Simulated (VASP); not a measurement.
# InAs (F-43m) in VASP: settings compared, part 2 of 4

VASP 6.6.1.

## (3) Band structure, HSE06, spin-orbit coupling, no magnetisation

The input, POSCAR:

```
InAs                                    
1.0
    0.0000000000      3.0454540620      3.0454540620
    3.0454540620      0.0000000000      3.0454540620
    3.0454540620      3.0454540620      0.0000000000
  In              As            
     1     1
Direct
     0.0000000000000000    0.0000000000000000    0.0000000000000000
     0.2500000000000000    0.2500000000000000    0.2500000000000000
```

The input, INCAR.step1:

```
SYSTEM = InAs
PREC = Accurate
ENCUT = 520
EDIFF = 1E-5
ISMEAR = 0
SIGMA = 0.03
LREAL = .FALSE.
LASPH = .TRUE.
NELM = 80
ALGO = Normal
ISIF = 2
LWAVE = .TRUE.
LCHARG = .FALSE.
MAGMOM = 0 0 0 0 0 0
LORBIT = 11
LSORBIT = .TRUE.
GGA_COMPAT = .FALSE.
NBANDS = 32
KPAR = 2
GGA = PE
```

The input, INCAR.step2:

```
SYSTEM = InAs
PREC = Accurate
ENCUT = 520
EDIFF = 1E-7
ISMEAR = 0
SIGMA = 0.03
LREAL = .FALSE.
LASPH = .TRUE.
NELM = 80
ALGO = Normal
ISIF = 2
LWAVE = .FALSE.
LCHARG = .FALSE.
MAGMOM = 0 0 0 0 0 0
LORBIT = 11
LSORBIT = .TRUE.
GGA_COMPAT = .FALSE.
GGA = PE
LHFCALC = .TRUE.
HFSCREEN = 0.2
PRECFOCK = Fast
NBANDS = 32
KPAR = 2
ISTART = 1
```

The input, KPOINTS:

```
regular mesh
0
G
  4 4 4
  0 0 0
```

The input, KPOINTS_OPT:

```
explicit points
9
Reciprocal
 0.0000000000  0.0000000000  0.0000000000 1
 0.3750000000  0.3750000000  0.7500000000 1
 0.5000000000  0.5000000000  0.5000000000 1
 0.6250000000  0.2500000000  0.6250000000 1
 0.5000000000  0.2500000000  0.7500000000 1
 0.5000000000  0.0000000000  0.5000000000 1
 0.4000000000  0.0000000000  0.4000000000 1
 0.4250000000  0.0000000000  0.4250000000 1
 0.4500000000  0.0000000000  0.4500000000 1
```

Potentials or basis: VASP PAW PBE potentials, release 64 (In_d, As).

The run is started by

```console
> cat potpaw_PBE.64/In_d/POTCAR potpaw_PBE.64/As/POTCAR > POTCAR
> cp INCAR.step1 INCAR
> mpirun -np 2 vasp_ncl > vasp.out
> cp INCAR.step2 INCAR
> mpirun -np 2 vasp_ncl > vasp.out
```

OUTCAR:

```text
SYSTEM = InAs
   PREC = Accurate
   ENCUT = 520
   EDIFF = 1E-7
   ISMEAR = 0
   LREAL = .FALSE.
   LASPH = .TRUE.
   NELM = 80
   ISIF = 2
   LORBIT = 11
   LSORBIT = .TRUE.
   GGA = PE
   LHFCALC = .TRUE.
   HFSCREEN = 0.2
   PRECFOCK = Fast
   ISTART = 1

 ion  position               nearest neighbor table
   1  0.000  0.000  0.000-   2 2.64   2 2.64   2 2.64   2 2.64
   2  0.250  0.250  0.250-   1 2.64   1 2.64   1 2.64   1 2.64

  LATTYP: Found a face centered cubic cell.
 ALAT       =     6.0909081240

  Lattice vectors:

 A1 = (   0.0000000000,   3.0454540620,   3.0454540620)
 A2 = (   3.0454540620,   0.0000000000,   3.0454540620)
 A3 = (   3.0454540620,   3.0454540620,   0.0000000000)

Analysis of symmetry for initial positions (statically):
=====================================================================
 Subroutine PRICEL returns:
 Original cell was already a primitive cell.

 Routine SETGRP: Setting up the symmetry group for a
 face centered cubic supercell.

 Subroutine GETGRP returns: Found 24 space group operations
 (whereof 24 operations were pure point group operations)
 out of a pool of 48 trial point group operations.

The static configuration has the point symmetry T_d .

Analysis of symmetry for dynamics (positions and initial velocities):
=====================================================================
 Subroutine PRICEL returns:
 Original cell was already a primitive cell.

 Routine SETGRP: Setting up the symmetry group for a
 face centered cubic supercell.

 Subroutine GETGRP returns: Found 24 space group operations
 (whereof 24 operations were pure point group operations)
[... 517 lines left out ...]

 POSITION                                       TOTAL-FORCE (eV/Angst)
 -----------------------------------------------------------------------------------
      0.00000      0.00000      0.00000         0.000000      0.000000      0.000000
      1.52273      1.52273      1.52273        -0.000000     -0.000000     -0.000000
 -----------------------------------------------------------------------------------
    total drift:                                0.000002      0.000001      0.000001

  FREE ENERGIE OF THE ION-ELECTRON SYSTEM (eV)
  ---------------------------------------------------
  free  energy   TOTEN  =        -9.1846837309 eV

  energy  without entropy=       -9.1846837309  energy(sigma->0) =       -9.18468373

 Spin-Orbit-Coupling matrix elements

 Ion:    1  E_soc:     -0.0676945
 l=   1
     0.0000000    -0.0051164    -0.0051164
    -0.0051164     0.0000000    -0.0051164
    -0.0051164    -0.0051164     0.0000000
 l=   2
     0.0000000    -0.0012631     0.0000000    -0.0012631    -0.0049029
    -0.0012631     0.0000000    -0.0036772    -0.0012631    -0.0012257
     0.0000000    -0.0036772     0.0000000    -0.0036772     0.0000000
    -0.0012631    -0.0012631    -0.0036772     0.0000000    -0.0012257
    -0.0049029    -0.0012257     0.0000000    -0.0012257     0.0000000
 l=   3
     0.0000000     0.0000000     0.0000000     0.0000000     0.0000000     0.0000000     0.0000000
     0.0000000     0.0000000     0.0000000     0.0000000     0.0000000     0.0000000     0.0000000
     0.0000000     0.0000000     0.0000000     0.0000000     0.0000000     0.0000000     0.0000000
     0.0000000     0.0000000     0.0000000     0.0000000     0.0000000     0.0000000     0.0000000
     0.0000000     0.0000000     0.0000000     0.0000000     0.0000000     0.0000000     0.0000000
     0.0000000     0.0000000     0.0000000     0.0000000     0.0000000     0.0000000     0.0000000
     0.0000000     0.0000000     0.0000000     0.0000000     0.0000000     0.0000000     0.0000000

 Ion:    2  E_soc:     -0.0238877
 l=   1
     0.0000000    -0.0039791    -0.0039791
    -0.0039791     0.0000000    -0.0039791
    -0.0039791    -0.0039791     0.0000000
 l=   2
     0.0000000    -0.0000019     0.0000000    -0.0000019    -0.0000003
    -0.0000019     0.0000000    -0.0000002    -0.0000019    -0.0000001
     0.0000000    -0.0000002     0.0000000    -0.0000002     0.0000000
    -0.0000019    -0.0000019    -0.0000002     0.0000000    -0.0000001
    -0.0000003    -0.0000001     0.0000000    -0.0000001     0.0000000
 l=   3
     0.0000000     0.0000000     0.0000000     0.0000000     0.0000000     0.0000000     0.0000000
     0.0000000     0.0000000     0.0000000     0.0000000     0.0000000     0.0000000     0.0000000
     0.0000000     0.0000000     0.0000000     0.0000000     0.0000000     0.0000000     0.0000000
     0.0000000     0.0000000     0.0000000     0.0000000     0.0000000     0.0000000     0.0000000
     0.0000000     0.0000000     0.0000000     0.0000000     0.0000000     0.0000000     0.0000000
     0.0000000     0.0000000     0.0000000     0.0000000     0.0000000     0.0000000     0.0000000
     0.0000000     0.0000000     0.0000000     0.0000000     0.0000000     0.0000000     0.0000000

 total charge

# of ion       s       p       d       tot
------------------------------------------
    1        0.843   0.735   9.904  11.482
    2        1.217   1.624   0.021   2.861
--------------------------------------------------
tot          2.059   2.359   9.925  14.343

 magnetization (x)

# of ion       s       p       d       tot
------------------------------------------
    1       -0.000   0.000   0.000   0.000
    2       -0.000   0.000  -0.000  -0.000
--------------------------------------------------
tot         -0.000   0.000   0.000   0.000

 magnetization (y)

# of ion       s       p       d       tot
------------------------------------------
    1       -0.000   0.000   0.000  -0.000
    2        0.000   0.000  -0.000  -0.000
--------------------------------------------------
tot         -0.000   0.000  -0.000  -0.000

 magnetization (z)

# of ion       s       p       d       tot
------------------------------------------
    1        0.000  -0.000   0.000   0.000
    2       -0.000  -0.000   0.000  -0.000
--------------------------------------------------
tot          0.000  -0.000   0.000  -0.000
```

Wall time 17 min (2 MPI ranks of AMD EPYC 9R45 (Zen 5), shared host); peak memory 0.41 GiB.

Results:

| Property | Result |
| --- | --- |
| Free energy | -9.1847 eV |
| Pressure | 0.5 GPa |
| Valence electrons inside the program's atomic spheres | In 11.48; As 2.86 |

Caveat: the k mesh is coarse (spacing up to 0.45 Å⁻¹), so the values aren't converged, least of all with exact exchange; the PAW data sets were made with another functional, which shifts forces and pressure a little.

[end of part 2 of 4]
